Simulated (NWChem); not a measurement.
# M06-2X/def2-TZVP run of AsH3 (arsine)

What is the vertical ionisation energy of AsH3 (arsine) at M06-2X/def2-TZVP? 

The calculation is run with NWChem 7.3.0.

**Experimental background.**

The values below, all compiled in reference works, refer to gaseous AsH₃ unless AsD₃ is named. The equilibrium As–H distance from microwave and infrared spectroscopy is 1.511 Å, with an equilibrium H–As–H angle of 92.1° [7]; this geometry is the direct counterpart of an optimised structure. Other compiled distances are 152 pm [6] and 1.5192 ± 0.002 Å, the latter being the lower end of a reported range [5]. Other values for the angle are 91.8° [8] and 91.6° [9]. A rotational constant of 3.723 cm⁻¹ is also listed [15], but it is an old value and lies below the usual B₀, near 3.75 cm⁻¹. The dipole moment is given as 0.22 D [13], which agrees with the usual value, and as 0.20 D [14], which is slightly low. The ⁷⁵As quadrupole coupling constant e²Qq is −160.1 ± 0.4 MHz in AsH₃ and −165.9 ± 0.4 MHz in AsD₃ [13]. Both are old values, and later work on AsH₃ gives a magnitude larger by roughly 2 to 3 MHz, well outside the quoted uncertainty.

The fundamentals of AsH₃ are listed as ν₁ = 2116, ν₂ = 905, ν₃ = 2123 and ν₄ = 1003 cm⁻¹ [13]. A second set, from infrared and Raman spectra of the gas, has ν₁ = 2122, ν₂ = 906 and ν₄ = 1005 cm⁻¹ [12]. For ν₁ the lower value is the closer to modern work, while both values of ν₄ are a few cm⁻¹ too high. For AsD₃ the fundamentals are ν₁ = 1523, ν₂ = 660, ν₃ = 1529 and ν₄ = 714 cm⁻¹ [13]. Anharmonicity matters most for the stretches: harmonic frequencies should lie above the observed ones by roughly 90 cm⁻¹ in AsH₃ and by about half as much in AsD₃. Ultraviolet photoelectron spectroscopy gives two sets of energies for ionisation from the 2a₁ orbital, which leaves the ion in its ²A₁ state. The adiabatic values are 9.89 ± 0.01 and 10.06 ± 0.03 eV, and the vertical ones 10.51 ± 0.01 and 10.58 ± 0.02 eV [11]. The adiabatic pair thus differs by 0.17 eV, far more than the stated uncertainties. For the ²E ion state the adiabatic and vertical energies are 11.9 ± 0.1 and 12.9 ± 0.1 eV [11]. The ultraviolet absorption of the neutral molecule has a maximum at 183 nm [10]. The enthalpy of formation from the elements at 298 K is 15.88 kcal/mol [1], also given as 15.9 kcal/mol [2]; at 0 K it is 17.70 kcal/mol [3]. The standard molar entropy at 298.15 K is 222.78 J/(mol K) [4]. The dissociation energy of the H₂As–H bond is listed as 319.2 kJ/mol [10], which is best read as a bond enthalpy near room temperature. A static well depth would be higher by roughly 20 kJ/mol, mainly because zero-point energy is lost when the bond breaks.

Sources

[1] a printed reference work, on standard thermochemical properties of inorganic compounds
[2] a printed reference work, on standard thermodynamic properties of elements and inorganic compounds
[3] a printed reference work, on standard thermochemical data for arsenic and barium compounds
[4] a printed reference work, on thermodynamic functions of common elements and compounds
[5] a printed reference work, on bonding and structure of organoarsenic and organoantimony compounds
[6] a printed reference work, on bonding and hybridisation in main-group hydrides
[7] a printed reference work, on gas-phase structures of small inorganic molecules
[8] a printed reference work, on bond lengths and angles of gas-phase molecules
[9] a printed reference work, on XH stretching frequencies of simple hydrides
[10] a printed reference work, on structure and properties of AH3 type molecules
[11] a printed reference work, on ultraviolet photoelectron ionization energies of small molecules
[12] a printed reference work, on spectroscopy and analysis of organoarsenic and related compounds
[13] a printed reference work, on properties of arsenic, antimony and bismuth trihydrides
[14] a printed reference work, on dipole moments and liquid properties of inorganic substances
[15] a printed reference work, on rotational constants and geometries of four-atomic molecules

The runs below aren't set against these values.

## 1. The system as given

AsH3: 4 atoms, total charge 0, spin state singlet. SMILES: `[AsH3]`. Geometry: relaxed at PBE0-D4/def2-TZVP.

Bond lengths: As1–H2 1.522 Å, As1–H3 1.522 Å, As1–H4 1.522 Å. Angles: H2–As1–H3 92.0°, H2–As1–H4 92.0°, H3–As1–H4 92.0°.

## 2. A single-point energy at M06-2X/def2-TZVP

sp.nw

```
start sp
title "AsH3"
memory total 2200 mb
charge 0
geometry units angstrom noautosym nocenter noautoz
   As   -0.215800    0.487600   -0.346000
   H     0.349900    0.630300    1.059400
   H    -1.068000   -0.705500    0.061100
   H     0.933900   -0.412500   -0.774500
end
basis spherical bse
   * library def2-TZVP
end
dft
   xc m06-2x
   grid fine
   convergence energy 1e-08
   maxiter 100
   mulliken
   print low
end
task dft energy
```

Command:

```sh
$ nwchem sp.nw > sp.out
```

Log, shortened:

```text
[...]
 d= 0,ls=0.0,diis     1  -2237.6504241854 -2.27D+03  3.24D-03  4.52D-01     1.4
[...]
 d= 0,ls=0.0,diis     8  -2237.6607262016 -2.12D-09  3.54D-07  1.76D-10     7.6
         Total DFT energy =    -2237.660726201590
      One electron energy =    -3186.712042022016
           Coulomb energy =      998.097662582323
    Exchange-Corr. energy =      -84.199527244754
 Nuclear repulsion energy =       35.153180482855
[...]
      Total Density - Mulliken Population Analysis
     ---------------------------------------------
    Atom       Charge   Shell Charges
 -----------   ------   -------------------------------------------------------
    1 As  33    33.23   2.00  2.00  1.14  0.81  0.93  0.90  5.99  5.76  0.37  1.83  1.34  8.95  1.02  0.07  0.10  0.01
    2 H    1     0.92   0.24  0.50  0.18  0.01
    3 H    1     0.92   0.24  0.50  0.18  0.01
    4 H    1     0.92   0.24  0.50  0.18  0.01
[...]
```

It took 8.4 s on 1 thread of Intel Xeon 6975P-C (Granite Rapids), shared host; peak memory 0.11 GiB.

## 3. The doublet cation

geom.nw

```
start geom
title "AsH3 M06-2X"
memory total 2200 mb
charge 1

geometry units angstrom noautosym nocenter noautoz
 As      -0.215800       0.487600      -0.346000
 H        0.349900       0.630300       1.059400
 H       -1.068000      -0.705500       0.061100
 H        0.933900      -0.412500      -0.774500
end

basis spherical bse
 * library def2-TZVP
end

dft
 xc m06-2x
 mult 2
 grid fine
 convergence energy 1e-08
 maxiter 100
 mulliken
 print low
end

task dft energy
```

Command:

```sh
$ nwchem geom.nw > geom.out
```

Log, shortened:

```text
[...]
 d= 0,ls=0.0,diis     1  -2236.7588138644 -2.27D+03  1.64D-02  4.05D+00     1.7
[...]
 d= 0,ls=0.0,diis    10  -2237.2845184995 -9.44D-09  1.23D-06  1.53D-09    12.7
[...]
         Total DFT energy =    -2237.284518499495
      One electron energy =    -3174.890143684672
           Coulomb energy =      986.373589334151
    Exchange-Corr. energy =      -83.921144631830
 Nuclear repulsion energy =       35.153180482855
[...]
      Total Density - Mulliken Population Analysis
     ---------------------------------------------
    Atom       Charge   Shell Charges
 -----------   ------   -------------------------------------------------------
    1 As  33    32.69   2.00  2.00  1.14  0.81  0.96  0.74  5.99  5.76  0.37  1.85  0.92  8.95  1.03  0.07  0.09  0.01
    2 H    1     0.77   0.22  0.47  0.07  0.01
    3 H    1     0.77   0.22  0.47  0.07  0.01
    4 H    1     0.77   0.22  0.47  0.07  0.01
[...]
      <S2> =      0.7526 (Exact =     0.7500)
[...]
```

Wall time 14 s (1 thread of Intel Xeon 6975P-C (Granite Rapids), shared host); peak memory 0.11 GiB.

## 4. Summary of results

At M06-2X/def2-TZVP:

| quantity | value |
| --- | --- |
| singlet AsH3: total energy | -2237.66073 Eh |
| doublet cation: total energy | -2237.28452 Eh |
| doublet cation: ⟨S²⟩ | 0.753 |
| vertical ionisation energy (to the doublet cation) | 10.237 eV |

In words: Removing an electron at fixed nuclei costs 10.24 eV (236 kcal/mol).
